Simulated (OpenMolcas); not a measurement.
# OF2 (SMILES FOF): RI-MP2/cc-pCVDZ (RICD fitting, fitting threshold 1e-06)

Aim: the energy change on altering one bond length of OF2 at RI-MP2/cc-pCVDZ (RICD fitting, fitting threshold 1e-06), from 2 runs. 

The results are computed with OpenMolcas 26.06.

**Experimental background.**

Oxygen difluoride, F₂O: measured properties of the free molecule

Oxygen difluoride is a bent molecule of C₂ᵥ symmetry, in which two equal single bonds join the fluorine atoms to a central oxygen that keeps two lone pairs. All values here are for the gas and come from reference works.

Microwave spectroscopy gives an equilibrium O–F distance of 1.4053 Å and an equilibrium F–O–F angle of 103.07° [6]. Another compilation lists 1.42 Å [5], an older value that is too long by about 0.015 Å. The angle hardly changes between compilations: 103.1° for the effective r₀ structure [4] and 103.2° [5].

Because the two fluorine atoms lie close to the axis of least inertia, the molecule is a near-prolate asymmetric top. Its rotational constants in the ground vibrational level are A₀ = 1.961 cm⁻¹, B₀ = 0.363 cm⁻¹ and C₀ = 0.306 cm⁻¹ [4].

Although the bonds are polar, the total dipole moment is small, listed as 0.297 D [7] and 0.30 D [8]. A further entry of 0.2 D [5] is old and coarse, and is too low.

The bonds are weak, and the molecule lies slightly above its elements in enthalpy. The formation enthalpy of the ideal gas at 0 K is 6.40 ± 0.38 kcal/mol [3]. The standard enthalpy of formation is given as 24.7 kJ/mol [1], or about 5.9 kcal/mol; an older compiled value at 298.15 K is 5.5 kcal/mol [2], which is somewhat low. The step from 6.40 to 5.9 kcal/mol is about what the heat contents of the molecule and its elements require between 0 K and room temperature. Zero-point energy matters here: it raises the 0 K formation enthalpy by roughly 0.7 kcal/mol over the static reaction energy, which is more than the quoted uncertainty.

Sources

[1] a printed reference work, on thermochemical data of elements and inorganic compounds
[2] a printed reference work, on heats and free energies of formation, inorganic compounds
[3] a printed reference work, on enthalpies of formation of small gas molecules
[4] a printed reference work, on rotational constants and geometry of small molecules
[5] a printed reference work, on dipole moments and bond data of small molecules
[6] a printed reference work, on gas-phase molecular structures of inorganic molecules
[7] a printed reference work, on dielectric and surface properties of inorganic substances
[8] a printed reference work, on bond lengths and dipole moments of small molecules

The runs below aren't set against these values.

## (1) The molecule

OF2: 3 atoms, total charge 0, spin state singlet. SMILES: `FOF`. The shape is that of a GFN2-xTB optimisation.

Bond lengths: F1–O2 1.366 Å, O2–F3 1.366 Å. Angles: F1–O2–F3 106.0°.

## (2) The energy at RI-MP2/cc-pCVDZ (RICD fitting, fitting threshold 1e-06)

input.xyz

```xyz
3

F      0.956190    -0.330530     0.490900
O      0.000730     0.544900     0.060070
F     -0.956920    -0.214370    -0.550970
```

job.input

```
>>> EXPORT MOLCAS_PRINT=2

&gateway
 baslib=$CurrDir
 coord=input.xyz
 basis=cc-pCVDZ
 group=NoSym
 ricd
 cdthreshold=1e-06

&seward

&scf
 prorbitals=0

&mbpt2
 frozen=3
```

The basis set cc-pCVDZ is read from a file made from the Basis Set Exchange's data (not shown).

The run is started by

```console
$ export MOLCAS_MEM=1860
$ pymolcas job.input > job.log
```

Standard output:

```text
--- Start Module: gateway ---
[...]
--- Stop Module: gateway /rc=_RC_ALL_IS_WELL_ ---
[...]
      Basis functions           54
[...]
--- Start Module: scf ---
[...]
       Convergence after  11 Iterations
[...]
::    Total SCF energy                               -273.4678835980
[...]
      Total spin, S                                     0.0000000000
[...]
      Total electronic charge=   26.000000
      Total            charge=   -0.000000
[...]
      Dipole Moment (debye):
      Origin of the operator (angstrom)=   -0.0000   -0.0303   -0.0033
                   X=  1.9546E-03               Y=  3.3626E-01               Z=  3.7898E-02           Total=  3.3839E-01
      Quadrupole Moment (debye*angstrom):
[...]
--- Stop Module: scf /rc=_RC_ALL_IS_WELL_ ---
--- Start Module: mbpt2 ---
[...]
WARNING!
Default frozen orbitals as non valence orbitals is overwritten by user input.
Default values:   3
[...]
       Reference weight ( Cref**2 )         =        0.87816
::    Total MBPT2 energy                             -274.0526893668
[...]
--- Stop Module: mbpt2 /rc=_RC_ALL_IS_WELL_ ---
[...]
```

Wall time 1.9 s (1 thread of Arm Neoverse V2, shared host); peak memory 0.087 GiB.

## (3) The distorted shape at the same level

input.xyz

```xyz
3

F      1.195633    -0.140688     0.643679
O      0.240173     0.734742     0.212849
F     -0.956920    -0.214370    -0.550970
```

job.input

```
&gateway
baslib
$CurrDir
coord
input.xyz
basis
cc-pCVDZ
group
NoSym
ricd
cdthreshold
1e-06
&seward
&scf
prorbitals
0
&mbpt2
frozen
3
```

The basis set cc-pCVDZ is read from a file made from the Basis Set Exchange's data (not shown).

The run is started by

```console
$ export MOLCAS_MEM=1860
$ pymolcas job.input > job.log
```

Standard output:

```text
--- Start Module: gateway ---
[...]
--- Stop Module: gateway /rc=_RC_ALL_IS_WELL_ ---
[...]
      Basis functions           54
[...]
--- Start Module: scf ---
[...]
       Convergence after  14 Iterations
[...]
::    Total SCF energy                               -273.4130725872
[...]
      Total spin, S                                     0.0000000000
[...]
      Total electronic charge=   26.000000
      Total            charge=   -0.000000
[...]
      Dipole Moment (debye):
      Origin of the operator (angstrom)=    0.1551    0.0927    0.0957
                   X=  6.3317E-01               Y=  6.1752E-01               Z=  4.1665E-01           Total=  9.7766E-01
      Quadrupole Moment (debye*angstrom):
[...]
--- Stop Module: scf /rc=_RC_ALL_IS_WELL_ ---
--- Start Module: mbpt2 ---
[...]
WARNING!
Default frozen orbitals as non valence orbitals is overwritten by user input.
Default values:   3
[...]
       Reference weight ( Cref**2 )         =        0.84935
::    Total MBPT2 energy                             -274.0348108097
[...]
--- Stop Module: mbpt2 /rc=_RC_ALL_IS_WELL_ ---
[...]
```

Run time: 2 s. Hardware: 1 thread of Arm Neoverse V2, shared host; peak memory 0.087 GiB.

## (4) Outcome

Level: RI-MP2/cc-pCVDZ (RICD fitting, fitting threshold 1e-06), 3 core orbitals frozen.

| quantity | value |
| --- | --- |
| first shape: total energy | -274.05269 Eh |
| first shape: dipole moment (mean-field density) | 0.34 D |
| first shape: HOMO energy (Hartree–Fock orbitals) | -15.43 eV |
| first shape: LUMO energy (Hartree–Fock orbitals) | 4.40 eV |
| first shape: HOMO–LUMO gap (Hartree–Fock orbitals) | 19.83 eV |
| first shape: correlation energy (3 core orbitals frozen) | -584.8 mEh |
| distorted shape: total energy | -274.03481 Eh |
| distorted shape: dipole moment (mean-field density) | 0.98 D |
| distorted shape: HOMO energy (Hartree–Fock orbitals) | -16.13 eV |
| distorted shape: LUMO energy (Hartree–Fock orbitals) | -0.60 eV |
| distorted shape: HOMO–LUMO gap (Hartree–Fock orbitals) | 15.53 eV |
| distorted shape: correlation energy (3 core orbitals frozen) | -621.7 mEh |
| energy change with the O2–F3 bond stretched from 1.366 to 1.708 Å | 0.487 eV |

With the O2–F3 bond stretched from 1.366 to 1.708 Å the energy rises by 0.49 eV (11.2 kcal/mol). The first shape isn't relaxed at this level, so the change isn't measured from a minimum.
